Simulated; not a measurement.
**AsF3 (SMILES F[As](F)F): levels of theory compared**

Aim: a comparison of 4 runs (PBE/STO-3G, UPBE0/STO-3G, r2SCAN/STO-3G, UMP2/STO-3G) of AsF3. 

Program for the calculation: unnamed code.

37 further runs of the same task are left out: 10 that didn't finish, 27 set aside as unsound or not needed.

**Experimental background.**

Arsenic trifluoride is a pyramidal molecule of C₃ᵥ symmetry. The values below are for the gas and are taken from reference works.

The As–F bond length is given as 1.706 Å [8], as 1.710 Å from electron diffraction and microwave work [7], and, in an older value, as 1.712 ± 0.005 Å [9]. The F–As–F angle is given as 95.8° [5], 95.9°, again from electron diffraction and microwave work [7], and 96.2° [6]. These values span 0.006 Å and 0.4°. A rotational constant of 0.1961011 cm⁻¹ is listed [10]; its size matches B, for rotation about an axis perpendicular to the threefold axis. Arsenic and fluorine each have a single stable isotope, so it refers to one isotopologue.

The vibrational frequencies are 738.5 cm⁻¹ for the symmetric stretch ν₁ (A₁), 336.8 cm⁻¹ for the symmetric bend ν₂ (A₁), 698.8 cm⁻¹ for the degenerate stretch ν₃ (E) and 262.0 cm⁻¹ for the degenerate bend ν₄ (E) [4]. Anharmonicity places observed stretching fundamentals below the harmonic frequencies, here by roughly 1%, which is far more than the last quoted digit.

The electric dipole moment is 2.59 ± 0.05 D [3]. In the ultraviolet photoelectron spectrum the first band, assigned to ionisation from an a₁ orbital, has a vertical energy of 13.00 eV [11].

The enthalpy of formation of the gas from the elements is −187.80 kcal/mol at 298 K and −186.82 kcal/mol at 0 K [2]. An older compilation gives −218.3 kcal/mol at 25 °C [1]; this is about 30 kcal/mol more negative than the usual value, near −188 kcal/mol, and is doubtful. Zero-point energy is greater in the molecule than in the elements from which it forms, so a static reaction energy should be more negative than the 0 K enthalpy, by roughly 2 kcal/mol.

Sources

[1] a printed reference work, on standard heats of formation of inorganic compounds
[2] a printed reference work, on standard thermochemical data for arsenic and barium compounds
[3] a printed reference work, on gas-phase electric dipole moments of inorganic molecules
[4] a printed reference work, on vibrational frequencies of pyramidal inorganic molecules and ions
[5] a printed reference work, on bond angles and electron pair repulsion in molecules
[6] a printed reference work, on shapes of AB3 molecules and bond angles
[7] a printed reference work, on gas-phase structures of small inorganic molecules
[8] a printed reference work, on bond lengths and angles of gas-phase molecules
[9] a printed reference work, on bonding and structure of organoarsenic and organoantimony compounds
[10] a printed reference work, on rotational constants and geometries of four-atomic molecules
[11] a printed reference work, on ultraviolet photoelectron ionization energies of small molecules

The runs below aren't set against these values.

## 1. The molecule

The species is AsF3 (4 atoms), meant as a singlet with charge 0. SMILES: `F[As](F)F`. The F4–As2 distance was set to 3.431 Å, away from the relaxed value. At this shape a bond of the SMILES string is far longer than usual.

Bond lengths: F1–As2 1.715 Å, As2–F3 1.715 Å. Angles: F1–As2–F3 95.9°.

## 2. The energy at PBE/STO-3G (run 1)

in.yaml reads:

```yaml
basis:
  gaussian:
    orbitals: STO-3G
crystal:
  periodic: [false, false, false]
  atoms:
    - {symbol: F, position_ang: [-0.611665, -0.989269, 2.361328]}
    - {symbol: As, position_ang: [-0.627745, -1.842099, 0.873048]}
    - {symbol: F, position_ang: [1.038175, -2.250789, 0.885938]}
    - {symbol: F, position_ang: [-0.296160, 0.927580, -1.124280]}
hamiltonian:
  xc: {name: PBE}
accuracy: high
```

On the command line:

```
dft run in.yaml --threads 1 --pin off --max-ram 3480MiB --events-out events.jsonl --progress --plain --runs-dir runs
```

What it wrote:

```text
Warning: RAYON_NUM_THREADS=1 ignored (pool sized by the plan → 1); use --threads N
Functional definition: PBE
  name "PBE"
  parameter kappa = 0.804
  parameter beta = 0.06672455060314922
  exchange = pbe_x(kappa = kappa, mu = beta*pi^2/3)
  correlation = pbe_c(beta = beta)
505 factors; integrals over basis functions are off by at most 4.5e-8 eV
mean field evaluation 1: about -68151.5262 eV, gradient 1.4e1 eV
mean field evaluation 2: about -67792.6509 eV, gradient 1.2e1 eV
mean field evaluation 4: about -68143.5906 eV, gradient 4.7e1 eV
mean field evaluation 8: about -68161.7855 eV, gradient 2.3e-1 eV
mean field evaluation 16: about -68161.7701 eV, gradient 3.4e-8 eV
mean field evaluation 32: about -68161.7468 eV, gradient 4.7e-1 eV
mean field -68161.77008580 eV, -2504.8988489459 hartree, gradient 3.4e-8 eV, S^2 0.000000; 2 other end points of the search recorded, 0 dependent functions left out
reference -68161.77008702 eV, -2504.8988489909 hartree; 30, 30 occupied and 3, 3 virtual orbitals, 505 factors
Total energy: -68161.77008702 eV, -2504.8988489909 hartree
```

Run time: 1.9 s. Hardware: 1 thread of Arm Neoverse V2, shared host; peak memory 0.1 GiB.

## 3. The energy at UPBE0/STO-3G (run 2)

molecule.yaml reads:

```yaml
crystal:
  periodic: [false, false, false]
  atoms:
    - {symbol: F, position_ang: [-0.611665, -0.989269, 2.361328]}
    - {symbol: As, position_ang: [-0.627745, -1.842099, 0.873048]}
    - {symbol: F, position_ang: [1.038175, -2.250789, 0.885938]}
    - {symbol: F, position_ang: [-0.296160, 0.927580, -1.124280]}
basis:
  gaussian: {orbitals: STO-3G}
magnetization: {spin_polarized: true}
hamiltonian: {xc: pbe0}
accuracy: high
```

On the command line:

```
dft run molecule.yaml --threads 1 --pin off --max-ram 3480MiB --events-out events.jsonl --progress --plain --runs-dir runs
```

What it wrote:

```text
Warning: RAYON_NUM_THREADS=1 ignored (pool sized by the plan → 1); use --threads N
Functional definition: PBE0
  name "PBE0"
  parameter a = 0.25
  parameter kappa = 0.804
  parameter beta = 0.06672455060314922
  exchange = (1 - a)*pbe_x(kappa = kappa, mu = beta*pi^2/3) + a*exact_x
  correlation = pbe_c(beta = beta)
505 factors; integrals over basis functions are off by at most 4.5e-8 eV
mean field evaluation 1: about -68157.2264 eV, gradient 1.3e1 eV
mean field evaluation 2: about -67801.1343 eV, gradient 9.4e0 eV
mean field evaluation 4: about -68155.6587 eV, gradient 1.9e1 eV
mean field evaluation 8: about -68167.1851 eV, gradient 4.9e-1 eV
mean field evaluation 16: about -68169.2765 eV, gradient 2.3e-2 eV
mean field evaluation 32: about -68169.2768 eV, gradient 1.7e-6 eV
mean field evaluation 64: about -68169.2748 eV, gradient 1.8e-2 eV
mean field -68169.27684699 eV, -2505.1747173316 hartree, gradient 5.6e-8 eV, S^2 0.982960; 6 other end points of the search recorded, 0 dependent functions left out
reference -68169.27684793 eV, -2505.1747173660 hartree; 30, 30 occupied and 3, 3 virtual orbitals, 505 factors
Total energy: -68169.27684793 eV, -2505.1747173660 hartree
```

Run time: 12 s. Hardware: 1 thread of Arm Neoverse V2, shared host; peak memory 0.18 GiB.

## 4. The energy at r2SCAN/STO-3G (run 3)

job.yaml reads:

```yaml
crystal:
  periodic: [false, false, false]
  atoms:
    - {symbol: F, position_ang: [-0.611665, -0.989269, 2.361328]}
    - {symbol: As, position_ang: [-0.627745, -1.842099, 0.873048]}
    - {symbol: F, position_ang: [1.038175, -2.250789, 0.885938]}
    - {symbol: F, position_ang: [-0.296160, 0.927580, -1.124280]}
basis:
  gaussian:
    orbitals: STO-3G
accuracy: high
magnetization:
  spin_polarized: false
hamiltonian:
  xc: r2scan
```

On the command line:

```
dft run job.yaml --threads 1 --pin off --max-ram 3480MiB --events-out events.jsonl --progress --plain --runs-dir runs
```

What it wrote:

```text
Warning: RAYON_NUM_THREADS=1 ignored (pool sized by the plan → 1); use --threads N
Functional definition: r2SCAN
  name "r2SCAN"
  parameter k0 = 0.174
  parameter k1 = 0.065
  parameter a1 = 4.9479
  exchange = r2scan_x(k0 = k0, k1 = k1, a1 = a1)
  correlation = r2scan_c
505 factors; integrals over basis functions are off by at most 4.5e-8 eV
mean field evaluation 1: about -68170.6102 eV, gradient 1.5e1 eV
mean field evaluation 2: about -67812.4202 eV, gradient 1.2e1 eV
mean field evaluation 4: about -68165.1011 eV, gradient 4.0e1 eV
mean field evaluation 8: about -68180.5215 eV, gradient 2.6e-1 eV
mean field evaluation 16: about -68180.4590 eV, gradient 2.7e-8 eV
mean field evaluation 32: about -68180.4363 eV, gradient 4.1e-1 eV
mean field -68180.45898041 eV, -2505.5856531551 hartree, gradient 2.7e-8 eV, S^2 0.000000; 4 other end points of the search recorded, 0 dependent functions left out
reference -68180.45898061 eV, -2505.5856531626 hartree; 30, 30 occupied and 3, 3 virtual orbitals, 505 factors
Total energy: -68180.45898061 eV, -2505.5856531626 hartree
```

Run time: 6.6 s. Hardware: 1 thread of Arm Neoverse V2, shared host; peak memory 0.15 GiB.

## 5. A single-point energy at UMP2/STO-3G (run 4)

molecule.yaml: that of step 3 with these lines changed.

```diff
@@ -8,5 +8,10 @@
 basis:
-  gaussian: {orbitals: STO-3G}
-magnetization: {spin_polarized: true}
-hamiltonian: {xc: pbe0}
+  gaussian:
+    orbitals: STO-3G
+magnetization:
+  spin_polarized: true
+  initial_magnetization: 0
+correlation:
+  method: mp2
+  frozen_orbitals: {As: 9, F: 1}
 accuracy: high
```

On the command line:

```
dft run molecule.yaml --threads 1 --pin off --max-ram 3480MiB --events-out events.jsonl --progress --plain --runs-dir runs
```

What it wrote, shortened:

```text
Warning: RAYON_NUM_THREADS=1 ignored (pool sized by the plan → 1); use --threads N
Functional definition: HF
  name "HF"
[...]
505 factors; integrals over basis functions are off by at most 4.5e-8 eV
[...]
mean field -68118.77922236 eV, -2503.3189638549 hartree, gradient 2.8e-8 eV, S^2 1.005041; 12 other end points of the search recorded, 0 dependent functions left out
12 core orbitals not correlated: weight in the atoms' cores, before any rotation towards them, 1.000 or more for the frozen orbitals, at most 0.000 for the correlated occupied ones
reference -68118.77922236 eV, -2503.3189638549 hartree; 18, 18 occupied and 3, 3 virtual orbitals, 505 factors
second order -1.61484391 eV of doubles, -0.00000000 eV of singles
Total energy: -68120.39406627 eV, -2503.3783082739 hartree
```

Run time: 2.3 s. Hardware: 1 thread of Arm Neoverse V2, shared host; peak memory 0.1 GiB.

## 6. The series

```csv
run,level,frozen core orbitals,energy (Eh),wall time
1,PBE/STO-3G,–,-2504.898849,1.9 s
2,UPBE0/STO-3G,–,-2505.174717,12 s
3,r2SCAN/STO-3G,–,-2505.585653,6.6 s
4,UMP2/STO-3G,12,-2503.378308,2.3 s
```

## 7. Summary of results

| quantity | value |
| --- | --- |
| run 4: total energy | -2503.37831 Eh |
| run 4: correlation energy (12 core orbitals frozen) | -59.3 mEh |
| run 4: ⟨S²⟩ of the reference determinant | 1.005 |

In words: Totals of different functionals can't be ranked against each other. In runs 1, 2, 3, 4 the basis is minimal, so the values are rough. In runs 1, 3 a closed-shell determinant meets a far-stretched bond, which it describes badly. Spin contamination of the reference: run 4 ⟨S²⟩ = 1.01, run 2 ⟨S²⟩ = 0.98. Where it is this large, the reference is a mixture of spin states, and values that rest on it are in doubt. All runs together took 23 s, the longest 12 s.
